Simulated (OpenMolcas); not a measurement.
**KCl (SMILES [Cl][K]), step by step**

Aim: a series of 20 runs (HF/ANO-RCC-MB, CASSCF(2,2)/ANO-RCC-VDZP, MRACPF(2,2)/ANO-RCC-VDZP, MC-PDFT[tBLYP](2,2)/ANO-RCC-VDZP, MC-PDFT[ftLSDA](2,2)/ANO-RCC-VDZP, CASPT2(2,2)/ANO-RCC-VDZP, CASPT2[IPEA 0.15](2,2)/ANO-RCC-VDZP, CASPT2[IPEA 0](2,2)/ANO-RCC-VDZP, and more) of ClK. 

Program for the calculation: OpenMolcas 26.06.

1 further run of the same task is left out (set aside as unsound or not needed).

**What is known from experiment.**

The values below come from reference works and describe the KCl monomer, not the dimer that also occurs in the vapour, nor the solid.

Thermochemistry gives the enthalpy of formation from the elements as −214.7 ± 0.4 kJ/mol at 298 K and −212.9 ± 0.4 kJ/mol at 0 K [2]. An older compilation has −215.9 kJ/mol [1]. For the bond energy, compiled thermochemical data give 101.5 kcal/mol at 298 K, for dissociation into gaseous K and Cl atoms [4]. The same figure appears elsewhere [5], beside an experimental bond energy of 101.7 kcal/mol [6]. To turn the 298 K value into a static well depth, one subtracts roughly 0.6 kcal/mol of thermal enthalpy and adds roughly 0.4 kcal/mol of zero-point energy, and a calculation without spin-orbit coupling gives a depth greater by a further 0.8 kcal/mol or so, because it misses the lowering of the chlorine atom's ground level.

Measurements of molecular geometry give an equilibrium distance of 266.7 pm for K³⁵Cl [7], also quoted as 0.267 nm [8].

Vibrational measurements place the stretch of K³⁵Cl at 279.8 cm⁻¹, labelled a fundamental [7]. The number is probably the harmonic constant instead, and is best compared with a computed harmonic wavenumber.

Measurements of the electric dipole moment give 34.28 × 10⁻³⁰ C m for K³⁵Cl [7]; other entries are 10.27 D [9] and 10.3 D [10]. Converted to the same unit, the three agree to about 0.01 D once rounding is allowed for.

Nuclear quadrupole coupling at ³⁵Cl has a magnitude of only 0.04 MHz [11], an old value given to one figure. It is tiny beside the coupling of covalently bound chlorine, as expected for a nearly spherical chloride ion.

Ionisation and electron-attachment energetics give a first ionisation energy of 8.0 ± 0.4 eV, marked as less certain [2], and an electron affinity of 0.582 ± 0.01 eV [3]. The former is thus much the looser constraint on a calculation.

Sources

[1] a printed reference work, on thermodynamic formation data of inorganic substances
[2] a printed reference work, on gas-phase ionization energies and ion thermochemistry of chlorine compounds
[3] a printed reference work, on electron affinities of molecules and radicals
[4] a printed reference work, on bond dissociation energies of gaseous molecules
[5] a printed reference work, on lone pairs, electronegativity and diatomic bond energies
[6] a printed reference work, on polar covalence and bond energies of gaseous halides
[7] a printed reference work, on ionic bonding in gas-phase alkali halide molecules
[8] a printed reference work, on ionic bonding in diatomic molecules
[9] a printed reference work, on bond lengths and dipole moments of small molecules
[10] a printed reference work, on intermolecular forces, dipole moments and molecular polarizabilities
[11] a printed reference work, on nuclear quadrupole coupling in diatomic halides

This is context; the session makes no direct comparison.

### 1 The structure to begin with

KCl: 2 atoms, total charge 0, spin state singlet. SMILES: `[Cl][K]`. Geometry: a GFN2-xTB relaxation, a rough one for these elements and not checked as a minimum.

Bond lengths: Cl1–K2 2.579 Å.

### 2 The energy at HF/ANO-RCC-MB (DKH2) (run 1)

Input file step1.input:

```
* ClK Hartree-Fock

&gateway
  xbas
  Cl.ANO-RCC-MB
  K.ANO-RCC-MB
  End of Basis
  zmat
  Cl1
  K2 1 2.579011
  End of ZMAT

&seward
  relativistic=R02E00

&scf
  prorbitals=1 1
```

Command:

```bash
$ export MOLCAS_MEM=1860
$ pymolcas step1.input > step1.log
```

Output:

```text
--- Start Module: gateway ---
[...]
--- Stop Module: gateway /rc=_RC_ALL_IS_WELL_ ---
--- Start Module: seward ---
[...]
      Basis functions           22
--- Stop Module: seward /rc=_RC_ALL_IS_WELL_ ---
[...]
--- Start Module: scf ---
[...]
       Convergence after   8 Iterations
[...]
::    Total SCF energy                              -1062.4223698398
[...]
      Total spin, S                                     0.0000000000
[...]
      Total electronic charge=   36.000000
      Total            charge=   -0.000000
[...]
      Dipole Moment (debye):
      Origin of the operator (angstrom)=    0.0000    0.0000    1.3592
                   X= -1.1358E-11               Y= -1.4643E-12               Z=  1.1152E+01           Total=  1.1152E+01
      Quadrupole Moment (debye*angstrom):
[...]
--- Stop Module: scf /rc=_RC_ALL_IS_WELL_ ---
[...]
```

It took 2.3 s on 1 thread of Arm Neoverse V1, shared host; peak memory 0.38 GiB.

### 3 The vertical excitations at CASSCF(2,2)/ANO-RCC-VDZP (DKH2, 2 states averaged) (run 2)

Input file step2.inp:

```
&GATEWAY
  XBAS
  Cl.ANO-RCC-MB
  K.ANO-RCC-MB
  End of Basis
  ZMAT
  Cl1
  K2 1 2.579011
  End of ZMAT

&SEWARD
  Relativistic
  R02E00

&RASSCF
  FileOrb
  $CurrDir/step1.ScfOrb
  Alter
  2
  1 15 18
  1 19 22
  Spin
  1
  Nactel
  2 0 0
  Inactive
  17
  Ras2
  2
  CIRoot
  2 2 1
  OrbListing
  Nothing
>>> COPY $Project.RunFile RUNFIL1
>>> COPY $Project.RasOrb INPORB

&GATEWAY
  XBAS
  Cl.ANO-RCC-VDZP
  K.ANO-RCC-VDZP
  End of Basis
  ZMAT
  Cl1
  K2 1 2.579011
  End of ZMAT

&SEWARD
  Relativistic
  R02E00
>>> COPY $Project.RunFile RUNFIL2

&EXPBAS

&RASSCF
  FileOrb
  $Project.ExpOrb
  Spin
  1
  Nactel
  2 0 0
  Inactive
  17
  Ras2
  2
  CIRoot
  2 2 1
  OrbListing
  Few
  OrbAppear
  Compact
```

Command:

```bash
$ export MOLCAS_MEM=1860
$ pymolcas step2.inp > step2.log
```

Output:

```text
--- Start Module: gateway ---
[...]
--- Stop Module: gateway /rc=_RC_ALL_IS_WELL_ ---
[...]
      Basis functions           22
[...]
      Number of active orbitals                  2
[...]
      Spin quantum number                      0.0
[...]
      Active orbitals                            2
[...]
      Number of CSFs                             3
[...]
      Number of root(s) required                 2
[...]
      Convergence after 27 iterations
[...]
      printout of CI-coefficients larger than  0.05 for root  1
      energy=   -1062.417600
      conf/sym  11     Coeff  Weight
             1  20   0.97544 0.95148
             2  ud   0.22025 0.04851
[...]
      Natural orbitals and occupation numbers for root  1
      sym 1:   1.998571   0.001429
      Natural orbitals and occupation numbers for root  2
      sym 1:   1.306906   0.693094
      ************************************************************************************************************************
      *                                                    Final results                                                     *
[...]
::    RASSCF root number  1 Total energy:  -1062.41759985
::    RASSCF root number  2 Total energy:  -1062.29223378
[...]
      Basis functions           40
[...]
--- Start Module: expbas ---
[...]
--- Stop Module: expbas /rc=_RC_ALL_IS_WELL_ ---
--- Start Module: rasscf ---
[...]
      Convergence after 14 iterations
[...]
      Natural orbitals and occupation numbers for root  1
      sym 1:   1.999831   0.000169
      Natural orbitals and occupation numbers for root  2
      sym 1:   1.171673   0.828327
      ************************************************************************************************************************
      *                                                    Final results                                                     *
[...]
::    RASSCF root number  1 Total energy:  -1062.45189292
::    RASSCF root number  2 Total energy:  -1062.29089105
[...]
      Total electronic charge=   36.000000
      Total            charge=   -0.000000
[...]
      Dipole Moment (debye):
      Origin of the operator (angstrom)=    0.0000    0.0000    1.3592
                   X= -1.8976E-08               Y= -5.0681E-09               Z= -3.6750E+00           Total=  3.6750E+00
      Quadrupole Moment (debye*angstrom):
[...]
--- Stop Module: rasscf /rc=_RC_ALL_IS_WELL_ ---
[...]
```

Run time: 6.6 s. Hardware: 1 thread of Arm Neoverse V1, shared host; peak memory 0.38 GiB.

Runs 3 to 16 aren't shown in full; the table further down has their settings and results.

### 4 A calculation of the kind “spin-orbit” at CASPT2(2,2)/ANO-RCC-VDZP (DKH2, ipea shift 0.25 Eh, pt2 variant MS, 2 states averaged, second multiplicity 3) (run 17)

Input file step17.inp:

```
* ClK CASPT2
>>> EXPORT MOLCAS_PRINT=2

&GATEWAY
 XBAS
 Cl.ANO-RCC-VDZP
 K.ANO-RCC-VDZP
 End of Basis
 ZMAT
 Cl1
 K2 1 2.579011
 End of ZMAT
 AMFI
 AngMom=0.0 0.0 0.0

&SEWARD
 Relativistic=R02E00

&RASSCF
 FileOrb=$CurrDir/step2.RasOrb
 Spin=1
 Nactel=2 0 0
 Inactive=17
 Ras2=2
 CIRoot=2 2 1
 OrbListing=Few
 OrbAppear=Compact

&CASPT2
 Multistate=all
 Sig1=0.2
>>> COPY $Project.JobMix JOB001

&RASSCF
 FileOrb=$CurrDir/step2.RasOrb
 Spin=3
 Nactel=2 0 0
 Inactive=17
 Ras2=2
 OrbListing=Few
 OrbAppear=Compact

&CASPT2
 Sig1=0.2
>>> COPY $Project.JobMix JOB002

&RASSI
 NrOfJobIphs=2 all
 SpinOrbit
 EJob
 SOCoupling=10
```

Command:

```bash
$ export MOLCAS_MEM=1860
$ pymolcas step17.inp > step17.log
```

Output:

```text
--- Start Module: gateway ---
[...]
--- Stop Module: gateway /rc=_RC_ALL_IS_WELL_ ---
[...]
      Basis functions           40
[...]
      Number of active orbitals                  2
[...]
      Spin quantum number                      0.0
[...]
      Active orbitals                            2
[...]
      Number of CSFs                             3
[...]
      Number of root(s) required                 2
[...]
      Convergence after  4 iterations
[...]
      printout of CI-coefficients larger than  0.05 for root  1
      energy=   -1062.451893
      conf/sym  11     Coeff  Weight
             1  20   0.99252 0.98510
             2  ud   0.12206 0.01490
[...]
      Natural orbitals and occupation numbers for root  1
      sym 1:   1.999831   0.000169
      Natural orbitals and occupation numbers for root  2
      sym 1:   1.171671   0.828329
      ************************************************************************************************************************
      *                                                    Final results                                                     *
[...]
::    RASSCF root number  1 Total energy:  -1062.45189278
::    RASSCF root number  2 Total energy:  -1062.29089119
[...]
      Convergence after 14 iterations
[...]
      Natural orbitals and occupation numbers for root  1
      sym 1:   1.000000   1.000000
      ************************************************************************************************************************
      *                                                    Final results                                                     *
[...]
      Total electronic charge=   36.000000
      Total            charge=   -0.000000
[...]
      Dipole Moment (debye):
      Origin of the operator (angstrom)=    0.0000    0.0000    1.3592
                   X=  2.6136E-07               Y=  3.8153E-08               Z= -3.8416E+00           Total=  3.8416E+00
      Quadrupole Moment (debye*angstrom):
[...]
--- Start Module: caspt2 ---
[...]
--- Stop Module: caspt2 /rc=_RC_ALL_IS_WELL_ ---
[...]
--- Start Module: rassi ---
[...]
  SPIN-FREE ENERGIES:
  (Shifted by EMIN (a.u.) =      -1062.7543466733)
 SF State       Relative EMIN(au)   Rel lowest level(eV)    D:o, cm**(-1)      Abs_M
     1             0.0000000000        0.0000000000              0.0000         0.0
     3             0.1705174122        4.6400151664          37424.2462         0.0
     2             0.1745378517        4.7494168978          38306.6307         0.0
[...]
::    SO-RASSI State    2     Total energy:   -1062.58382926105674
::    SO-RASSI State    3     Total energy:   -1062.58382926105674
::    SO-RASSI State    4     Total energy:   -1062.58382926105674
::    SO-RASSI State    5     Total energy:   -1062.57980882158199
   Eigenvalues of complex Hamiltonian:
   -----------------------------------
  (Shifted by EMIN (a.u.) =      -1062.7543466733)
 SO State       Relative EMIN(au)   Rel lowest level(eV)    D:o, cm**(-1)      Omega
     1            -0.0000000000        0.0000000000              0.0000         0.0
     2             0.1705174122        4.6400151664          37424.2462         1.0
     3             0.1705174122        4.6400151664          37424.2462         0.0
     4             0.1705174122        4.6400151664          37424.2462         1.0
     5             0.1745378517        4.7494168978          38306.6307         0.0
[...]
--- Stop Module: rassi /rc=_RC_ALL_IS_WELL_ ---
[...]
```

Run time: 4.8 s. Hardware: 1 thread of Arm Neoverse V1, shared host; peak memory 0.38 GiB.

The roots found:

```tsv
excited state	energy (eV)	strength	label
1	4.640	0.0000	triplet
2	4.749	0.0966	singlet
```

Runs 18 to 19 aren't shown in full; the table further down has their settings and results.

### 5 A structure relaxation at CASSCF(2,2)/ANO-RCC-VDZP (DKH2, 2 states averaged, root 2) (run 20)

Input file step20.input:

```
&GATEWAY
 XBAS
 Cl.ANO-RCC-VDZP
 K.ANO-RCC-VDZP
 End of Basis
 ZMAT
 Cl1
 K2 1 2.579011
 End of ZMAT
>>> COPY $CurrDir/step2.RasOrb $Project.RasOrb
>>> EXPORT MOLCAS_MAXITER=40
>>> Do While

&SEWARD
 RELATIVISTIC=R02E00

&RASSCF
 FILEORB=$Project.RasOrb
 SPIN=1
 NACTEL=2 0 0
 INACTIVE=17
 RAS2=2
 CIROOT=2 2 1
 RLXROOT=2
 ORBLISTING=Nothing
 ORBAPPEAR=Compact

&SLAPAF
>>> EndDo
```

Command:

```bash
$ export MOLCAS_MEM=1860
$ pymolcas step20.input > step20.log
```

Output:

```text
--- Start Module: gateway ---

                                              &GATEWAY

                       available to each process: 1.9 GB of memory, 1 thread

++    Symmetry information:
      ---------------------

                    Character Table for C1

                             E
                    a        1  x, y, xy, Rz, z, xz, Ry, yz, Rx, I
--

++    Basis set information:
      ----------------------

      Basis set label: CL.ANO-RCC...4S3P1D.

      Electronic valence basis set:
      ------------------
      Associated Effective Charge  17.000000 au
      Associated Actual Charge     17.000000 au
      Nuclear Model: Point charge

      Shell  nPrim  nBasis  Cartesian Spherical Contaminant
         s      17       4        X
         p      12       3        X
         d       5       1                 X

      Basis set label: K.ANO-RCC...5S4P1D.

      Electronic valence basis set:
      ------------------
      Associated Effective Charge  19.000000 au
      Associated Actual Charge     19.000000 au
      Nuclear Model: Point charge

      Shell  nPrim  nBasis  Cartesian Spherical Contaminant
[... 79 lines left out ...]
      Nuclear repulsion energy =   66.27511050
[... 86 lines left out ...]
      Note: transformation to natural orbitals
[... 8 lines left out ...]
      printout of CI-coefficients larger than  0.05 for root  2
[... 8 lines left out ...]
      Natural orbitals and occupation numbers for root  2
[... 20 lines left out ...]
      Final state energy(ies):
[... 33 lines left out ...]
      Dipole Moment (debye):
[... 151 lines left out ...]
      Natural orbitals for root   2 are written to the RASORB.2 file
[... 63 lines left out ...]
     Natural orbitals are used in the last CI
[... 21 lines left out ...]
      Dipole Moment (debye):
[... 71 lines left out ...]
 Convergence criterion on energy change <=: 0.0E+00
[... 46 lines left out ...]
 Convergence not reached yet!
[... 10 lines left out ...]
 *********************************************************
 * Nuclear coordinates for the next iteration / bohr     *
 *********************************************************
  ATOM              X               Y               Z
  CL1              0.000000        0.000000       -0.012902
  K2               0.000000        0.000000        4.886526

 *********************************************************
 * Nuclear coordinates for the next iteration / angstrom *
 *********************************************************
  ATOM              X               Y               Z
  CL1              0.000000        0.000000       -0.006827
  K2               0.000000        0.000000        2.585838

                    ***************************************
                    *    InterNuclear Distances / bohr    *
                    ***************************************

               1 CL1           2 K2
    1 CL1      0.000000
    2 K2       4.899428        0.000000

                    *******************************************
                    *    InterNuclear Distances / angstrom    *
                    *******************************************

               1 CL1           2 K2
    1 CL1      0.000000
    2 K2       2.592665        0.000000
--

--- Stop Module: slapaf /rc=-6 ---

.########################.
.# Non-zero return code #.
.########################.

    Timing: Wall=7.06 User=6.15 System=0.86
```

It took 7.5 s on 1 thread of Arm Neoverse V1, shared host; peak memory 0.38 GiB.

The run ended with an error.

### 6 Overview of the runs

```tsv
run	level	swaps	active rule	partner	energy (Eh)	dipole moment (D) of the reference	wall time
1	HF/ANO-RCC-MB (DKH2)	–	–	base	-1062.422370	11.15	2.3 s
2	CASSCF(2,2)/ANO-RCC-VDZP (DKH2, 2 states averaged)	2	bond pair	base	-1062.451893	11.33	6.6 s
3	MRACPF(2,2)/ANO-RCC-VDZP (DKH2)	0	bond pair	base	-1062.807589	11.33	4.8 s
4	MC-PDFT[tBLYP](2,2)/ANO-RCC-VDZP (DKH2, 2 states averaged)	0	bond pair	base	-1063.932813	–	3.9 s
5	MC-PDFT[ftLSDA](2,2)/ANO-RCC-VDZP (DKH2)	0	bond pair	base	-1061.604600	–	55 s
6	MC-PDFT[ftLSDA](2,2)/ANO-RCC-VDZP (DKH2, curve step 5, vibrations 3)	0	bond pair	base	-1061.604800	–	0.24 s
7	CASPT2(2,2)/ANO-RCC-VDZP (DKH2, ipea shift 0.25 Eh, pt2 variant MS, 2 states averaged, second multiplicity 3)	0	bond pair	base	-1062.754347	–	4.8 s
8	CASSCF(2,2)/ANO-RCC-VDZP (DKH2, 2 states averaged)	0	bond pair	base	-1062.451893	11.33	3.6 s
9	CASPT2[IPEA 0.15](2,2)/ANO-RCC-VDZP (DKH2, PCM methylenechloride, ipea shift 0.15 Eh, pt2 variant MS, real shift 0.1 Eh, 2 states averaged)	0	bond pair	base	-1062.780528	11.94	18 s
10	CASSCF(2,2)/ANO-RCC-VDZP (DKH2)	0	bond pair	base	crashed	–	7.2 s
11	CASSCF(2,2)/ANO-RCC-VDZP (DKH2, 2 states averaged, root 1)	0	bond pair	base	-1062.451893	11.33	7.2 s
12	CASPT2[IPEA 0](2,2)/ANO-RCC-VDZP (DKH2, ipea shift 0 Eh, pt2 variant XMS, 2 states averaged)	0	bond pair	base	-1062.762697	11.33	3.6 s
13	CASPT2[IPEA 0.15](2,2)/ANO-RCC-VDZP (DKH2, ipea shift 0.15 Eh, pt2 variant XMS, 2 states averaged)	0	bond pair	base	-1062.761271	11.33	3.6 s
14	MC-PDFT[ftrevPBE](2,2)/ANO-RCC-VDZP (DKH2, 2 states averaged)	0	bond pair	base	-1063.956242	11.33	3.9 s
15	CASPT2(1,2)/ANO-RCC-VDZP (DKH2, ipea shift 0.25 Eh, pt2 variant XMS, 2 states averaged)	0	bond pair	cation	-1062.441860	–	4.5 s
16	PC-NEVPT2(2,2)/ANO-RCC-VDZP (DKH2, pt2 variant PC-NEVPT2)	0	bond pair	triplet	crashed	–	4.2 s
17	CASPT2(2,2)/ANO-RCC-VDZP (DKH2, ipea shift 0.25 Eh, pt2 variant MS, 2 states averaged, second multiplicity 3)	0	bond pair	base	-1062.754347	–	4.8 s
18	SC-NEVPT2(2,2)/ANO-RCC-VDZP (DKH2, pt2 variant QD-SC-NEVPT2, 2 states averaged)	0	bond pair	base	-1062.758467	11.33	3.3 s
19	CASPT2(2,2)/ANO-RCC-VDZP (DKH2, ipea shift 0.25 Eh, pt2 variant MS, 2 states averaged)	0	bond pair	base	-1062.754315	11.33	3.6 s
20	CASSCF(2,2)/ANO-RCC-VDZP (DKH2, 2 states averaged, root 2)	0	bond pair	base	crashed	–	7.5 s
```

### 7 Outcome

| quantity | value |
| --- | --- |
| run 19, CASPT2(2,2)/ANO-RCC-VDZP: energy of the lowest of 2 roots | -1062.75432 Eh |
| run 19, CASPT2(2,2)/ANO-RCC-VDZP: dipole moment (CASSCF density) | 11.33 D |
| run 19, CASPT2(2,2)/ANO-RCC-VDZP: lowest excitation energy within this active space | 4.75 eV |

In run 1 the basis is minimal, so the values are rough. All runs together took 2.5 min, the longest 55 s. 3 of the 20 runs did not end normally.
